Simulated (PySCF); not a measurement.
**PF3 (SMILES FP(F)F) at NEVPT2(2,2)/STO-6G**

What is the energy change on altering one bond length of PF3 at NEVPT2(2,2)/STO-6G? The job is set up through a Python script.

The results are computed with PySCF 2.14.0.

10 further runs of the same task are left out: 3 that didn't finish, 7 set aside as unsound or not needed.

**What is known from experiment.**

These values describe the free PF₃ molecule in the gas phase, a pyramidal symmetric top, and all come from reference works. The rotational constant for the axes perpendicular to the symmetry axis (A = B) is 7819.9 MHz, compiled from rotational spectroscopy [5]. Another compilation gives 0.260847 cm⁻¹ [4], which on conversion agrees to about 0.1 MHz.

All four fundamentals appear in two compilations each. The symmetric stretch ν₁ (A₁) is put at 893.2 cm⁻¹ [2] and 892 cm⁻¹ [3], and the symmetric bend ν₂ (A₁) at 486.5 cm⁻¹ [2] and 487 cm⁻¹ [3]. The degenerate stretch ν₃ (E) is put at 858.4 cm⁻¹ [2] and 860 cm⁻¹ [1], and the degenerate bend ν₄ (E) at 345.6 cm⁻¹ [2] and 344 cm⁻¹ [1]. Within each pair the difference is below 2 cm⁻¹. Because these are observed fundamentals, harmonic wavenumbers calculated for the static molecule should lie higher, by roughly 10 cm⁻¹ for the stretches.

The dipole moment is given as 1.03 D [9] and 1.0 D [7]. For the geometry, one work gives a P–F length of 157 pm and an F–P–F angle of 97.7° [6]. Another gives a length of 1.56 Å, from gas electron diffraction or microwave work [8].

The first ionisation energy is 12.30 eV [13]. This matches the vertical energy usually reported for PF₃; the adiabatic energy is lower. The electron affinity is given as −1 eV [13], the negative sign meaning that the anion lies above the neutral molecule and a free electron.

The enthalpy of formation is less settled. The standard value for the gas is given as −958.4 kJ/mol [10], whereas other compilations have about −919 kJ/mol. A value of −944.8 kJ/mol, derived from the reaction of CaF₂ with PCl₃ [12], is 13.6 kJ/mol less negative than the first. An older value for the ideal gas, formed from the elements at 0 K, is −224.0 ± 0.9 kcal/mol [11]. Any comparison must use the same reference form of phosphorus, since red phosphorus lies below white by roughly 18 kJ/mol per mole of atoms.

Three geometric values are doubtful. A P–F length of 1.54 Å [7] is an old value and is short against the usual 1.57 Å. The accompanying F–P–F angle of 104° [7] is also old and is clearly too wide, the usual angle being about 97.8°. An angle of 96.9°, from gas electron diffraction or microwave work [8], is much closer but still slightly low, and later gas-phase work favours the larger angle.

Sources

[1] a printed reference work, on vibrational frequencies and rotational constants of small molecules
[2] a printed reference work, on vibrational frequencies of pyramidal inorganic molecules and ions
[3] a printed reference work, on rotational constants, vibrational frequencies and rotation barriers of molecules
[4] a printed reference work, on rotational constants and geometries of four-atomic molecules
[5] a printed reference work, on rotational energy levels of symmetric rotor molecules
[6] a printed reference work, on bonding and geometry of period 3 fluorides
[7] a printed reference work, on dipole moments and bond data of small molecules
[8] a printed reference work, on shapes of AB3 molecules and bond angles
[9] a printed reference work, on dielectric and dipole properties of inorganic substances
[10] a printed reference work, on standard thermodynamic properties of inorganic substances
[11] a printed reference work, on enthalpies of formation of small gas molecules
[12] a printed reference work, on thermochemistry and electrode potentials of phosphorus compounds
[13] a printed reference work, on absolute electronegativity and hardness of atoms and ligands

The runs below aren't set against these values.

### 1 The system as given

PF3 has 4 atoms, charge 0, and is taken as a singlet. As SMILES, `FP(F)F`. The coordinates come from a GFN2-xTB relaxation.

Bond lengths: P1–F2 1.597 Å, P1–F3 1.598 Å, P1–F4 1.598 Å. Angles: F2–P1–F3 94.0°, F2–P1–F4 93.9°, F3–P1–F4 94.0°.

### 2 The energy at NEVPT2(2,2)/STO-6G

File run.py:

```python
import numpy
from pyscf import gto, scf, mp, mcscf, mrpt

molecule = gto.Mole()
molecule.atom = '''
P   -0.004630   0.005090   0.642290
F    1.349610  -0.029560  -0.203150
F   -0.648490   1.180250  -0.228190
F   -0.696500  -1.155780  -0.210950
'''
molecule.spin = 0
molecule.charge = 0
molecule.max_memory = 1860
molecule.verbose = 3
molecule.basis = 'sto-6g'
molecule.build()

mf = molecule.RHF()
mf.conv_tol = 1e-10
mf.kernel()
if not mf.converged:
    mf = mf.newton().run(mf.mo_coeff, mf.mo_occ)

pt = mp.MP2(scf.addons.convert_to_uhf(mf)).run()
noons, natorbs = mcscf.addons.make_natural_orbitals(pt)
print('natural occupations', numpy.round(noons[:40], 4))
cas = mcscf.CASSCF(mf, 2, 2)
cas.fix_spin_(ss=0.0)
cas.natorb = True
cas.kernel(natorbs)
e_pt2 = mrpt.NEVPT(cas).kernel()
etot = cas.e_tot + e_pt2
print('E = %.10f Eh' % etot)
```

On the command line:

```bash
OMP_NUM_THREADS=1 python run.py
```

What it wrote:

```text
converged SCF energy = -636.428843676875
E(UMP2) = -636.508436911074  E_corr = -0.0795932341982396
E(SCS-UMP2) = -636.514088308662  E_corr = -0.0852446317861448
natural occupations [2.     2.     2.     2.     2.     1.9999 1.9999 1.9999 1.9996 1.9995
 1.9995 1.9982 1.9979 1.9978 1.9966 1.9963 1.9963 1.9947 1.9825 1.9814
 1.9814 0.0278 0.0278 0.023 ]
CASSCF energy = -636.449751150604
CASCI E = -636.449751150604  E(CI) = -1.72807821330434  S^2 = 0.0000000
Sr    (-1)',   E = -0.00000000000138
Si    (+1)',   E = -0.00000000002241
Sijrs (0)  ,   E = -0.04278560122017
Sijr  (+1) ,   E = -0.01035374907887
Srsi  (-1) ,   E = -0.00026022127312
Srs   (-2) ,   E = -0.00004270667424
Sij   (+2) ,   E = -0.00194268274343
Sir   (0)' ,   E = -0.00755197757468
Nevpt2 Energy = -0.062936938588299
E = -636.5126880892 Eh
```

Run time: 1.6 s. Hardware: 1 thread of Arm Neoverse V1, shared host; peak memory 0.12 GiB.

### 3 The distorted shape at the same level

File calc.py:

```python
import numpy
from pyscf import gto, scf, mp, mcscf, mrpt

mol = gto.M(
    atom='P 0.133757 0.237286 0.812954; F 1.487997 0.202636 -0.032486; F -0.510103 1.412446 -0.057526; F -0.696500 -1.155780 -0.210950',
    verbose=3,
    max_memory=1860,
    basis='sto-6g',
    spin=0,
)

mf = mol.RHF()
mf.conv_tol = 1e-10
mf.kernel()
if not mf.converged:
    mf = mf.newton().run(mf.mo_coeff, mf.mo_occ)

pt = mp.MP2(scf.addons.convert_to_uhf(mf)).run()
noons, natorbs = mcscf.addons.make_natural_orbitals(pt)
print('natural occupations', numpy.round(noons[:40], 4))
cas = mcscf.CASSCF(mf, 2, 2)
cas.fix_spin_(ss=0.0)
cas.natorb = True
cas.kernel(natorbs)
e_pt2 = mrpt.NEVPT(cas).kernel()
etot = cas.e_tot + e_pt2
print('Final energy', etot)
```

On the command line:

```bash
OMP_NUM_THREADS=1 python calc.py
```

What it wrote:

```text
converged SCF energy = -636.380947737256
E(UMP2) = -636.476119364985  E_corr = -0.0951716277283964
E(SCS-UMP2) = -636.485214657368  E_corr = -0.104266920112348
natural occupations [2.     2.     2.     2.     2.     1.9999 1.9999 1.9999 1.9995 1.9995
 1.9992 1.9986 1.9979 1.9977 1.997  1.9956 1.9954 1.9939 1.9808 1.98
 1.955  0.0568 0.0282 0.0252]
CASSCF energy = -636.430394954860
CASCI E = -636.430394954860  E(CI) = -1.40681280837066  S^2 = 0.0000000
Sr    (-1)',   E = 0.00000000000000
Si    (+1)',   E = -0.00000000004285
Sijrs (0)  ,   E = -0.04318152351416
Sijr  (+1) ,   E = -0.01218876925713
Srsi  (-1) ,   E = -0.00017267353018
Srs   (-2) ,   E = -0.00003084981558
Sij   (+2) ,   E = -0.00175657921522
Sir   (0)' ,   E = -0.00349133984724
Nevpt2 Energy = -0.060821735222341
Final energy -636.4912166900825
```

It took 1.5 s on 1 thread of Arm Neoverse V1, shared host; peak memory 0.12 GiB.

### 4 What came out

At NEVPT2(2,2)/STO-6G:

| quantity | value |
| --- | --- |
| first shape: total energy | -636.51269 Eh |
| first shape: dipole moment (Hartree–Fock density) | 1.76 D |
| first shape: HOMO energy (Hartree–Fock orbitals) | -8.94 eV |
| first shape: LUMO energy (Hartree–Fock orbitals) | 10.70 eV |
| first shape: HOMO–LUMO gap (Hartree–Fock orbitals) | 19.63 eV |
| distorted shape: total energy | -636.49122 Eh |
| distorted shape: dipole moment (Hartree–Fock density) | 1.92 D |
| distorted shape: HOMO energy (Hartree–Fock orbitals) | -8.70 eV |
| distorted shape: LUMO energy (Hartree–Fock orbitals) | 7.55 eV |
| distorted shape: HOMO–LUMO gap (Hartree–Fock orbitals) | 16.25 eV |
| energy change with the P1–F4 bond stretched from 1.598 to 1.918 Å | 0.584 eV |

With the P1–F4 bond stretched from 1.598 to 1.918 Å the energy rises by 0.58 eV (56.4 kJ/mol). The first shape isn't relaxed at this level, so the change isn't measured from a minimum. The minimal basis adds a large error of its own. Mulliken charges (first shape) of the mean-field density run from -0.32 on F2 to +0.95 on P1; they depend strongly on the basis.
